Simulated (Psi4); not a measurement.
# AlCl3 (SMILES Cl[Al](Cl)Cl) at MP2/6-311+G(d,p)

What is the vertical singlet–triplet gap of AlCl3 at MP2/6-311+G**? 

Program for the calculation: Psi4 1.11.

3 further runs of the same task are left out: 3 set aside as unsound or not needed.

**Experimental background.**

The AlCl₃ monomer is a planar molecule of D₃h symmetry, in which three equivalent polar Al–Cl bonds surround an aluminium atom that is short of an electron pair and therefore readily forms the chlorine-bridged dimer Al₂Cl₆.

For the length of these bonds, one reference work gives 2.063 Å from gas electron diffraction [5] and another gives 206.8 pm (2.068 Å) [4], a difference of 0.005 Å. The electron-diffraction distance is averaged over thermal vibration and so exceeds the equilibrium distance of a static calculation, by roughly 0.01 Å.

The valence orbitals appear in the gas-phase photoelectron spectrum, for which a reference work lists six bands. The first four, at 12.01, 12.47, 12.73 and 13.33 eV, are assigned to chlorine π orbitals, and the last two, at 14.04 and 15.97 eV, to σ-bonding orbitals [3]. This count matches the symmetry: in D₃h the six chlorine π orbitals form four levels, two of them doubly degenerate, and the three σ-bonding orbitals form two levels, one of them doubly degenerate. The π bands span 1.32 eV, and the two σ bands lie 1.93 eV apart.

The enthalpy of formation of the gaseous monomer from the elements is given in compilations as −584.50 kJ/mol [1] and −583.2 kJ/mol [2], which differ by 1.3 kJ/mol. Both refer to one mole of AlCl₃ units as separate molecules, so the energy released on dimerisation is not included.

Sources

[1] a printed reference work, on thermochemical data of aluminium and boron compounds
[2] a printed reference work, on standard thermodynamic data of inorganic compounds
[3] a printed reference work, on photoelectron spectra of gaseous metal halides and oxides
[4] a printed reference work, on bond lengths and angles of period 3 molecules
[5] a printed reference work, on gas-phase structures of small inorganic molecules

This is context; the session makes no direct comparison.

## (1) The molecule

AlCl3: 4 atoms, total charge 0, spin state singlet. As SMILES, `Cl[Al](Cl)Cl`. The shape is that of a PBE0-D4/def2-TZVP optimisation.

Bond lengths: Cl1–Al2 2.069 Å, Al2–Cl3 2.069 Å, Al2–Cl4 2.069 Å. Angles: Cl1–Al2–Cl3 120.0°, Cl1–Al2–Cl4 120.0°, Cl3–Al2–Cl4 120.0°.

## (2) The energy at MP2/6-311+G(d,p)

alcl3.xyz

```xyz
4
AlCl3
Cl    -1.135050    -0.108440     1.726210
Al     0.000010     0.000000    -0.000020
Cl     1.741960    -1.104030    -0.163630
Cl    -0.606920     1.212480    -1.562570
```

alcl3_ase.py

```python
import numpy as np
from ase.calculators.psi4 import Psi4
from ase.io import read

mol = read('alcl3.xyz')
calc = Psi4(atoms=mol, method='mp2', basis='6-311+G**', memory='2200MB', num_threads=1, charge=0, multiplicity=1, label='calc', reference='rhf')
calc.psi4.set_options({'puream': True, 'e_convergence': 1e-09, 'd_convergence': 1e-08, 'scf_type': 'pk', 'num_frozen_docc': 20, 'mp2_type': 'conv'})
mol.calc = calc

print(f'energy: {mol.get_potential_energy():.6f} eV')
```

Started as:

```sh
$ python alcl3_ase.py
```

calc.dat (excerpt; [...] marks lines left out):

```text
[...]
  Running in c1 symmetry.
[...]
  Nuclear repulsion =  297.623989262121370
[...]
  Multiplicity = 1
[...]
  Nalpha       = 32
  Nbeta        = 32
[...]
    Number of basis functions: 120
[...]
   @RHF iter   1: -1620.63191626771390   -4.76961e-01   2.51124e-03 DIIS/ADIIS
[...]
   @RHF iter  10: -1620.67191232882237   -3.41061e-12   2.15156e-09 DIIS
[...]
    Orbital Energies [Eh]
    ---------------------
    Doubly Occupied:
       1A   -104.846932     2A   -104.846932     3A   -104.846929
       4A    -58.592121     5A    -10.574672     6A    -10.574670
       7A    -10.574660     8A     -8.042405     9A     -8.042404
      10A     -8.042402    11A     -8.040583    12A     -8.040582
      13A     -8.040580    14A     -8.040386    15A     -8.040385
      16A     -8.040383    17A     -4.998418    18A     -3.314978
      19A     -3.314071    20A     -3.314071    21A     -1.121769
      22A     -1.101569    23A     -1.101567    24A     -0.623812
      25A     -0.551565    26A     -0.551562    27A     -0.514151
      28A     -0.496598    29A     -0.496596    30A     -0.487749
      31A     -0.487747    32A     -0.468571
[...]
  @RHF Final Energy: -1620.67191232882237
   => Energetics <=
    Nuclear Repulsion Energy =            297.6239892621213698
    One-Electron Energy =               -2836.2481604563281508
    Two-Electron Energy =                 917.9522588653841240
    Total Energy =                      -1620.6719123288226001
[...]
 Multipole Moments:
 ------------------------------------------------------------------------------------
     Multipole            Electronic (a.u.)      Nuclear  (a.u.)        Total (a.u.)
 ------------------------------------------------------------------------------------
 L = 1.  Multiply by 2.5417464519 to convert [e a0] to [Debye]
 Dipole X            :          0.0000292           -0.0000023            0.0000269
 Dipole Y            :         -0.0000075            0.0000006           -0.0000069
 Dipole Z            :         -0.0000527            0.0000041           -0.0000486
 Magnitude           :                                                    0.0000560
[...]
	SCS-MP2 Total Energy (a.u.)        : -1621.11551304145428
	SOS-MP2 Total Energy (a.u.)        : -1621.10819787241394
	SCSN-MP2 Total Energy (a.u.)       : -1620.88773547290634
[...]
	SOS-PI-MP2 Total Energy (a.u.)     : -1621.14175829884402
[...]
	MP2 Total Energy (a.u.)            : -1621.13014337953496
[...]
```

The script printed:

```text
energy: -44113.198127 eV
```

Run time: 12 s. Hardware: 1 thread of AMD EPYC 7B13 (Zen 3), shared host; peak memory 1 GiB.

## (3) The triplet

calc.inp

```
memory 2200 mb

molecule {
  0 3
  Cl
  Al 1 R2
  Cl 2 R3 1 A3
  Cl 2 R4 1 A4 3 D4

  R2 = 2.068814
  R3 = 2.068826
  A3 = 119.99873
  R4 = 2.068824
  A4 = 119.99836
  D4 = -179.99955
  symmetry c1
}

set {
  basis 6-311+G**
  reference uhf
  puream true
  e_convergence 1e-09
  d_convergence 1e-08
  scf_type pk
  num_frozen_docc 20
  mp2_type conv
  maxiter 100
}

E, wfn = energy("mp2", return_wfn=True)
print_variables()
```

Started as:

```sh
$ psi4 -i calc.inp -o calc.out -n 1
```

calc.out (excerpt; [...] marks lines left out):

```text
[...]
  Running in c1 symmetry.
[...]
  Nuclear repulsion =  297.623987819556987
[...]
  Multiplicity = 3
[...]
  Nalpha       = 33
  Nbeta        = 31
[...]
    Number of basis functions: 120
[...]
   @UHF iter   1: -1620.35999323415263   -2.05006e-01   1.87283e-03 ADIIS/DIIS
[...]
   @UHF iter  18: -1620.38571768836846    1.18234e-11   3.09238e-09 DIIS
[...]
   @S^2 Observed:                2.037228968E+00
[...]
  @UHF Final Energy: -1620.38571768836846
   => Energetics <=
    Nuclear Repulsion Energy =            297.6239878195569872
    One-Electron Energy =               -2834.6137274584098122
    Two-Electron Energy =                 916.6040219504843662
    Total Energy =                      -1620.3857176883684588
  UHF NO Occupations:
  HONO-2 :   31  A 1.9924966
  HONO-1 :   32  A 1.0000000
[...]
 Multipole Moments:
 ------------------------------------------------------------------------------------
     Multipole            Electronic (a.u.)      Nuclear  (a.u.)        Total (a.u.)
 ------------------------------------------------------------------------------------
 L = 1.  Multiply by 2.5417464519 to convert [e a0] to [Debye]
 Dipole X            :          0.0000885           -0.0000008            0.0000877
 Dipole Y            :          0.0000064            0.0000003            0.0000066
 Dipole Z            :         -0.0000242           -0.0000047           -0.0000289
 Magnitude           :                                                    0.0000926
[...]
	SCS-MP2 Total Energy (a.u.)        : -1620.85435655481251
	SOS-MP2 Total Energy (a.u.)        : -1620.80918352747267
	SCSN-MP2 Total Energy (a.u.)       : -1620.62423127272245
[...]
	SOS-PI-MP2 Total Energy (a.u.)     : -1620.87976116732330
[...]
	MP2 Total Energy (a.u.)            : -1620.87412496964112
[...]
```

It took 15 s on 1 thread of AMD EPYC 7B13 (Zen 3), shared host; peak memory 1 GiB.

## (4) What came out

Level: MP2/6-311+G**, 20 core orbitals frozen.

| quantity | value |
| --- | --- |
| singlet: total energy | -1621.13014 Eh |
| singlet: HOMO energy (Hartree–Fock orbitals) | -12.75 eV |
| singlet: LUMO energy (Hartree–Fock orbitals) | 0.69 eV |
| singlet: HOMO–LUMO gap (Hartree–Fock orbitals) | 13.44 eV |
| singlet: correlation energy (20 core orbitals frozen) | -458.2 mEh |
| triplet: total energy | -1620.87412 Eh |
| triplet: HOMO energy (Hartree–Fock orbitals) (highest over α and β) | -4.75 eV |
| triplet: correlation energy (20 core orbitals frozen) | -488.4 mEh |
| triplet: ⟨S²⟩ of the reference determinant | 2.037 |
| vertical energy of the triplet above the singlet | 6.967 eV |

In words: At this shape the triplet lies 6.97 eV (161 kcal/mol) above the singlet.
